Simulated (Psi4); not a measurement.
# CCSD(T)/def2-SVP (core potential, sweep point 7) run of InCl (SMILES [Cl][In])

Aim: the vertical ionisation energy of InCl at CCSD(T)/def2-SVP (core potential, sweep point 7), from 2 runs. 

The calculation is run with Psi4 1.11.

4 further runs of the same task are left out: 4 set aside as unsound or not needed.

**Experimental background.**

These values, all taken from reference works, describe free InCl in the gas phase, not solid indium(I) chloride. In the ¹Σ ground state the bond length is 2.4012 Å [4]. Microwave spectroscopy gives Bₑ = 0.1090580 cm⁻¹ for ¹¹⁵In³⁵Cl in the X ¹Σ⁺ state [3], which corresponds to the same bond length. The harmonic wavenumber ωₑ of that state, from electronic band spectra, is 317.4 cm⁻¹ [3], to be compared with a computed harmonic value. In the excited A ³Π₀⁺ state the bond is shorter and stiffer: band spectra give rₑ = 2.333 Å, Bₑ = 0.1155 cm⁻¹ and ωₑ = 340.3 cm⁻¹ [3].

The dissociation energy D₀ of ¹¹⁵In³⁵Cl is given as 428 kJ/mol [1] and, from thermochemical data with spectroscopic evidence, as 4.44 eV [3], which is the same energy in other units. Another compilation gives 435 kJ/mol for the bond strength [2]. The difference of 7 kJ/mol is smaller than the effect of spin-orbit coupling, which lowers the separated atoms, chiefly indium, more than the molecule. A calculation that omits it overestimates the dissociation energy by roughly 20 kJ/mol (0.2 eV), before any other error.

The first ionisation energy is listed as 9.51 eV, a value that its source marks as less certain [6], while photoelectron spectroscopy gives a vertical value of 9.75 eV [3]. The latter is the one to set beside an energy difference computed at the geometry of the neutral molecule. In the ultraviolet, molecular absorption spectrometry uses a wavelength of 267.2 nm [5].

Microwave spectroscopy gives nuclear quadrupole coupling constants e²Qq of −657 MHz at indium and −13.7 MHz at chlorine [7]. A second compilation lists 657.48 MHz for ¹¹⁵In [8], which matches the microwave result in magnitude but not in sign, and is best read as a magnitude. The chlorine coupling is far weaker than in a free chlorine atom, as expected for a strongly ionic bond.

Sources

[1] a printed reference work, on Group 13 diatomic hydrides and halides
[2] a printed reference work, on melting points, boiling points and bond dissociation energies
[3] a printed reference work, on spectroscopic constants of diatomic indium halides
[4] a printed reference work, on bond properties of heteronuclear diatomic molecules
[5] a printed reference work, on molecular absorption spectrometry of diatomic metal halides
[6] a printed reference work, on gas-phase ionization energies and ion thermochemistry of chlorine compounds
[7] a printed reference work, on nuclear quadrupole coupling in group III compounds
[8] a printed reference work, on nuclear quadrupole resonance data for metal compounds

The runs below aren't set against these values.

### Step 1. Starting point

InCl has 2 atoms, charge 0, and is taken as a singlet. SMILES: `[Cl][In]`. Geometry: a GFN2-xTB relaxation, a rough one for these elements and not checked as a minimum.

Bond lengths: Cl1–In2 2.386 Å.

### Step 2. A single-point energy at CCSD(T)/def2-SVP (core potential, sweep point 7)

Input file clin.inp:

```
memory 1600 MB

molecule {
  0 1
  Cl     0.000000     0.000000     0.000000
  In     0.000000     0.000000     2.385660
  symmetry c1
}

set globals {
  basis           def2-SVP
  puream          true
  scf_type        pk
  num_frozen_docc 9
  d_convergence   1e-10
  e_convergence   1e-10
}

e_tot = energy('ccsd(t)')
print_variables()
```

The run is started by

```sh
$ psi4 -i clin.inp -o clin.out -n 1
```

clin.out, cut to the lines that bear on the results:

```text
[...]
    !!!  WARNING: ECP capability is in beta. Please check occupations closely.  !!!
[...]
  Running in c1 symmetry.
[...]
  Nuclear repulsion =   79.188259940305812
[...]
  Multiplicity = 1
[...]
  Nalpha       = 19
  Nbeta        = 19
[...]
    Number of basis functions: 44
[...]
   @RHF iter   1:  -648.61092059325506   -1.34625e+00   5.71985e-03 ADIIS/DIIS
[...]
   @RHF iter  12:  -648.64721294854598   -1.36424e-12   8.32939e-11 DIIS
[...]
    Orbital Energies [Eh]
    ---------------------
    Doubly Occupied:
       1A   -104.732034     2A    -10.494511     3A     -7.968487
       4A     -7.966962     5A     -7.966962     6A     -5.394625
       7A     -3.649635     8A     -3.649635     9A     -3.644524
      10A     -1.059353    11A     -1.035999    12A     -1.035999
      13A     -1.030704    14A     -1.030704    15A     -0.990705
      16A     -0.500793    17A     -0.418919    18A     -0.418919
      19A     -0.331273
[...]
  @RHF Final Energy:  -648.64721294854598
   => Energetics <=
    Nuclear Repulsion Energy =             79.1882599403058123
    One-Electron Energy =               -1129.0294619420260460
    Two-Electron Energy =                 401.1939890531741639
    Total Energy =                       -648.6472129485459845
[...]
 Multipole Moments:
 ------------------------------------------------------------------------------------
     Multipole            Electronic (a.u.)      Nuclear  (a.u.)        Total (a.u.)
 ------------------------------------------------------------------------------------
 L = 1.  Multiply by 2.5417464519 to convert [e a0] to [Debye]
 Dipole X            :          0.0000000            0.0000000            0.0000000
 Dipole Y            :         -0.0000000            0.0000000           -0.0000000
 Dipole Z            :         37.8591688          -36.6687104            1.1904584
 Magnitude           :                                                    1.1904584
[...]
      * MP2 total energy                      = -648.841042548450559
[...]
      * CCSD total energy                     = -648.863931950427173
[...]
      * CCSD(T) total energy                  = -648.869680244882829
[...]
```

Run time: 3.6 s. Hardware: 1 thread of Intel Xeon 6975P-C (Granite Rapids), shared host; peak memory 0.21 GiB.

### Step 3. The doublet cation, same level

Input file job.inp:

```
memory 1.6 GB

molecule system {
  1 2
  Cl     0.000000     0.000000     0.000000
  In     0.000000     0.000000     2.385660
  units angstrom
  symmetry c1
}

set basis def2-SVP
set reference uhf
set puream true
set scf_type pk
set num_frozen_docc 9
set d_convergence 1e-10
set e_convergence 1e-10
set maxiter 100

energy("ccsd(t)")
```

The run is started by

```sh
$ psi4 -n 1 job.inp job.out
```

job.out, cut to the lines that bear on the results:

```text
[...]
    !!!  WARNING: ECP capability is in beta. Please check occupations closely.  !!!
[...]
  Running in c1 symmetry.
[...]
  Nuclear repulsion =   79.188259940305812
[...]
  Multiplicity = 2
[...]
  Nalpha       = 19
  Nbeta        = 18
[...]
    Number of basis functions: 44
[...]
   @UHF iter   1:  -648.26775228720885   -1.00308e+00   5.60551e-03 ADIIS/DIIS
[...]
   @UHF iter  17:  -648.33715455518040   -2.27374e-13   5.70026e-11 DIIS
[...]
   @S^2 Observed:                7.877857054E-01
[...]
    Orbital Energies [Eh]
    ---------------------
    Alpha Occupied:
       1A   -105.005872     2A    -10.765930     3A     -8.248827
       4A     -8.235689     5A     -8.235689     6A     -5.686200
       7A     -3.940241     8A     -3.940241     9A     -3.936906
      10A     -1.344240    11A     -1.325702    12A     -1.325702
      13A     -1.322089    14A     -1.322089    15A     -1.265801
      16A     -0.769575    17A     -0.662916    18A     -0.662916
      19A     -0.627642
    Alpha Virtual:
      20A     -0.195991    21A     -0.195991    22A     -0.110337
      23A      0.035586    24A      0.077195    25A      0.077195
[...]
  @UHF Final Energy:  -648.33715455518040
   => Energetics <=
    Nuclear Repulsion Energy =             79.1882599403058123
    One-Electron Energy =               -1118.6631658462201813
    Two-Electron Energy =                 391.1377513507338790
    Total Energy =                       -648.3371545551804047
  UHF NO Occupations:
  HONO-2 :   17  A 1.9994665
  HONO-1 :   18  A 1.9820014
[...]
 Multipole Moments:
 ------------------------------------------------------------------------------------
     Multipole            Electronic (a.u.)      Nuclear  (a.u.)        Total (a.u.)
 ------------------------------------------------------------------------------------
 L = 1.  Multiply by 2.5417464519 to convert [e a0] to [Debye]
 Dipole X            :          0.0000000            0.0000000            0.0000000
 Dipole Y            :         -0.0000000            0.0000000           -0.0000000
 Dipole Z            :         38.2399193          -36.6687104            1.5712090
 Magnitude           :                                                    1.5712090
[...]
      * MP2 total energy                      = -648.510131218486436
[...]
      * CCSD total energy                     = -648.531146769221891
[...]
      * CCSD(T) total energy                     = -648.537015952137040
[...]
```

Run time: 5.1 s. Hardware: 1 thread of Intel Xeon 6975P-C (Granite Rapids), shared host; peak memory 0.2 GiB.

### Step 4. Results

At CCSD(T)/def2-SVP (core potential, sweep point 7), 9 core orbitals frozen:

| quantity | value |
| --- | --- |
| singlet InCl: total energy | -648.86968 Eh |
| singlet InCl: HOMO energy (Hartree–Fock orbitals) | -9.01 eV |
| singlet InCl: LUMO energy (Hartree–Fock orbitals) | 0.70 eV |
| singlet InCl: HOMO–LUMO gap (Hartree–Fock orbitals) | 9.71 eV |
| singlet InCl: correlation energy (9 core orbitals frozen) | -222.5 mEh |
| singlet InCl: (T) correction | -5.75 mEh |
| singlet InCl: T1 diagnostic | 0.011 |
| doublet cation: total energy | -648.53702 Eh |
| doublet cation: HOMO energy (Hartree–Fock orbitals) (highest over α and β) | -17.08 eV |
| doublet cation: LUMO energy (Hartree–Fock orbitals) (lowest over α and β) | -7.87 eV |
| doublet cation: correlation energy (9 core orbitals frozen) | -199.9 mEh |
| doublet cation: (T) correction | -5.87 mEh |
| doublet cation: ⟨S²⟩ of the reference determinant | 0.788 |
| doublet cation: T1 diagnostic | 0.022 |
| vertical ionisation energy (to the doublet cation) | 9.052 eV |

What this shows: The vertical ionisation energy comes to 9.05 eV (209 kcal/mol). The triples (singlet InCl) make up 2.6 % of the correlation energy. The triples (doublet cation) make up 2.9 % of the correlation energy.
